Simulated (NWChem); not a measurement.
# PH (SMILES [PH]): levels of theory compared

Wanted: a comparison of 6 runs (UHF/3-21G, UHF/def2-SVP, UHF/pcseg-2, UPBE0/def2-SVP, UB3LYP/6-311+G**, UMP2/def2-SVP) of PH. 

Program for the calculation: NWChem 7.3.0.

19 further runs of the same task are left out: 19 set aside as unsound or not needed. Runs told in other sessions of the task aren't counted.

**What is known from experiment.**

The values here are for the free PH radical in the gas phase and its deuterated form PD, all taken from reference works. For the X ³Σ⁻ ground state, an equilibrium P–H bond length of 1.422 Å is tabulated [2]. Rotational analysis of the emission bands of ³¹P²H gives r₀ = 1.429 Å in the same state and 1.461 Å in the excited A ³Π state [3], so the bond lengthens by 0.032 Å on excitation. The r₀ values are effective lengths for the lowest vibrational level and include zero-point motion, which makes them longer than the equilibrium length by roughly 0.01 Å.

The rotational constants B₀, from the electronic emission spectrum, are 8.412 cm⁻¹ (X ³Σ⁻) and 8.025 cm⁻¹ (A ³Π) for ³¹P¹H, and 4.363 and 4.175 cm⁻¹ for the same two states of ³¹P²H [3]. Deuteration nearly halves B₀ because it almost doubles the reduced mass, while the drop from X to A in both isotopologues reflects the longer bond of the excited state. These constants also refer to the lowest vibrational level, and so lie slightly below the equilibrium constants.

The harmonic frequency ωₑ of the ground state is tabulated as 2380 cm⁻¹ [2], but this is an old value, and later measurements give about 2365 cm⁻¹. The electron affinity of the neutral radical is 1.03 eV [1].

Sources

[1] a printed reference work, on molecular dipole moments, polarizabilities and electron affinities
[2] a printed reference work, on ab initio calculations of small molecule properties
[3] a printed reference work, on spectroscopic constants of diatomic molecules

The runs below aren't set against these values.

## 1. The molecule

PH has 2 atoms, charge 0, and is taken as a triplet. SMILES: `[PH]`. The shape is that of a PBE0-D4/def2-TZVP optimisation.

Bond lengths: P1–H2 1.428 Å.

## 2. Energy and gradient at UHF/3-21G (run 1)

Input file job.nw:

```
START job
TITLE "HP hf"
memory total 2200 mb
charge 0

GEOMETRY units angstroms noautosym nocenter noautoz
  P        0.000000       0.000000      -0.014610
  H        0.000000       0.000000       1.413680
END

BASIS spherical bse
  * library 3-21G
END

SCF
  nopen 2
  uhf
  thresh 1e-08
  maxiter 80
  print low
END

TASK scf gradient
```

On the command line:

```
$ nwchem job.nw > job.out
```

The program printed:

```text
[...]
  functions       =    15
[...]
  wavefunction    = UHF
[...]
         Total SCF energy =   -339.552862230531
      One electron energy =   -481.195158918913
      Two electron energy =    136.084840755066
 Nuclear repulsion energy =      5.557455933316
                       Sz =      1.0000
                 Sz(Sz+1) =      2.0000
                      S^2 =      2.0108
[...]
                         UHF ENERGY GRADIENTS
    atom               coordinates                        gradient
                 x          y          z           x          y          z
   1 P       0.000000   0.000000  -0.027609    0.000000  -0.000000   0.004540
   2 H       0.000000   0.000000   2.671468   -0.000000   0.000000  -0.004540
 Task  times  cpu:        0.4s     wall:        0.4s
 Total times  cpu:        0.4s     wall:        0.4s
```

Wall time 1.1 s (1 thread of Intel Xeon Platinum 8175M at 2.50GHz (Skylake/Cascade Lake), shared host); peak memory 0.099 GiB.

## 3. Energy and forces at UHF/def2-SVP (run 2)

Input file a.nw:

```
start a
memory total 2200 mb
charge 0
geometry units angstroms noautosym nocenter noautoz
  P        0.000000       0.000000      -0.014610
  H        0.000000       0.000000       1.413680
end
basis spherical bse
  * library def2-SVP
end
scf
  triplet
  uhf
  thresh 1e-08
  maxiter 80
end
task scf gradient
```

On the command line:

```
$ nwchem a.nw > a.out
```

The program printed:

```text
[...]
  functions       =    23
[...]
  wavefunction    = UHF
[...]
         Total SCF energy =   -341.176040063395
      One electron energy =   -483.046559162466
      Two electron energy =    136.313063165755
 Nuclear repulsion energy =      5.557455933316
                       Sz =      1.0000
                 Sz(Sz+1) =      2.0000
                      S^2 =      2.0205
[...]
                         UHF ENERGY GRADIENTS
    atom               coordinates                        gradient
                 x          y          z           x          y          z
   1 P       0.000000   0.000000  -0.027609    0.000000  -0.000000  -0.003945
   2 H       0.000000   0.000000   2.671468   -0.000000   0.000000   0.003945
[...]
```

Wall time 2.3 s (1 thread of Intel Xeon Platinum 8175M at 2.50GHz (Skylake/Cascade Lake), shared host); peak memory 0.099 GiB.

Runs 3 to 4 aren't shown in full; the table further down has their settings and results.

## 4. Energy and gradient at UB3LYP/6-311+G(d,p) (run 5)

Input file hp.nw:

```
echo
start hp
title "HP"
memory stack 880 mb heap 220 mb global 1100 mb

geometry units bohr noautosym nocenter noautoz
  P   0.00000000  0.00000000 -0.02760890
  H   0.00000000  0.00000000  2.67146803
end

basis spherical bse
  * library 6-311+G**
end

dft
  xc b3lyp
  mult 3
  grid xfine
  convergence energy 1e-08
  maxiter 100
  mulliken
end

task dft gradient
```

On the command line:

```
$ nwchem hp.nw > hp.out
```

The program printed:

```text
[...]
          Wavefunction type:  spin polarized.
          No. of atoms     :     2
          No. of electrons :    16
[...]
          Charge           :     0
          Spin multiplicity:     3
[...]
          AO basis - number of functions:    36
[...]
              XC Information
              --------------
                         B3LYP Method XC Potential
                     Hartree-Fock (Exact) Exchange  0.200
                        Slater Exchange Functional  0.800 local
                    Becke 1988 Exchange Functional  0.720 non-local
              Lee-Yang-Parr Correlation Functional  0.810
                  VWN I RPA Correlation Functional  0.190 local
[...]
 d= 0,ls=0.0,diis     1   -341.8832236002 -3.47D+02  6.70D-03  1.41D-01     0.9
[...]
 d= 0,ls=0.0,diis     8   -341.9044575092 -2.47D-09  5.90D-07  5.47D-11     6.9
[...]
         Total DFT energy =     -341.904457509226
      One electron energy =     -483.364036096906
           Coulomb energy =      159.481560321796
    Exchange-Corr. energy =      -23.579437260217
 Nuclear repulsion energy =        5.557455526101
[...]
      Total Density - Mulliken Population Analysis
     ---------------------------------------------
    Atom       Charge   Shell Charges
 -----------   ------   -------------------------------------------------------
    1 P   15    14.96   0.79  1.18  0.91  1.07  1.04  0.96  2.03  3.84  0.63  1.79  0.80 -0.00 -0.09  0.03
    2 H    1     1.04   0.25  0.58  0.19  0.02
[...]
      <S2> =      2.0048 (Exact =     2.0000)
[...]
  wavefunction    = open shell
                         DFT ENERGY GRADIENTS
    atom               coordinates                        gradient
                 x          y          z           x          y          z
   1 P       0.000000   0.000000  -0.027609   -0.000000   0.000000   0.001952
   2 H       0.000000   0.000000   2.671468    0.000000  -0.000000  -0.001952
[...]
```

Wall time 9.3 s (1 thread of Intel Xeon Platinum 8175M at 2.50GHz (Skylake/Cascade Lake), shared host); peak memory 0.11 GiB.

## 5. Energy and forces at UMP2/def2-SVP (run 6)

Input file mol.nw:

```
echo
start mol
title "HP mp2"
memory 2200 mb
charge 0

geometry noautosym nocenter noautoz
  P      0.000000     0.000000    -0.014610
  H      0.000000     0.000000     1.413680
end

basis spherical bse
  P library def2-SVP
  H library def2-SVP
end

scf
  nopen 2
  uhf
  thresh 1e-08
  maxiter 80
  noprint "final vectors analysis"
end

mp2
  freeze core 5
  tight
end

task mp2 gradient
```

On the command line:

```
$ nwchem mol.nw > mol.out
```

The program printed:

```text
[...]
  functions       =    23
[...]
  wavefunction    = UHF
[...]
         Total SCF energy =   -341.176040063395
      One electron energy =   -483.046559162466
      Two electron energy =    136.313063165755
 Nuclear repulsion energy =      5.557455933316
                       Sz =      1.0000
                 Sz(Sz+1) =      2.0000
                      S^2 =      2.0205
[...]
          Total MP2 energy          -341.256300274183
[...]
                         mp2 ENERGY GRADIENTS
    atom               coordinates                        gradient
                 x          y          z           x          y          z
   1 P       0.000000   0.000000  -0.027609   -0.000000   0.000000  -0.001403
   2 H       0.000000   0.000000   2.671468    0.000000  -0.000000   0.001403
[...]
```

It took 3.6 s on 1 thread of Intel Xeon Platinum 8175M at 2.50GHz (Skylake/Cascade Lake), shared host; peak memory 0.1 GiB.

## 6. Overview of the runs

```csv
run,level,iteration cap,module,energy (Eh),⟨S²⟩,largest force (eV/Å),wall time
1,UHF/3-21G,80,scf,-339.552862,2.011,0.233,1.1 s
2,UHF/def2-SVP,80,scf,-341.176040,2.021,0.203,2.3 s
3,UHF/pcseg-2,80,scf,-341.290775,2.024,0.367,11 s
4,UPBE0/def2-SVP,100,dft,-341.637721,2.007,0.190,7.2 s
5,UB3LYP/6-311+G**,100,dft,-341.904458,2.005,0.100,9.3 s
6,UMP2/def2-SVP,80,mp2,-341.256300,2.021,0.072,3.6 s
```

## 7. What came out

```
                                                      quantity          value
                                           run 6: total energy  -341.25630 Eh
run 6: dipole moment (of the density that the program reports)         0.61 D
            run 6: correlation energy (5 core orbitals frozen)      -80.3 mEh
                      run 6: ⟨S²⟩ of the reference determinant          2.021
                               run 6: largest force on an atom     0.072 eV/Å
```

What this shows: Over runs 2, 3, 4, 5, 6 the dipole moment (its size) runs from 0.60 D (UB3LYP/6-311+G**) to 0.67 D (UHF/def2-SVP). The two ends differ in method and basis. Totals of different functionals can't be ranked against each other. All runs together took 35 s, the longest 11 s.
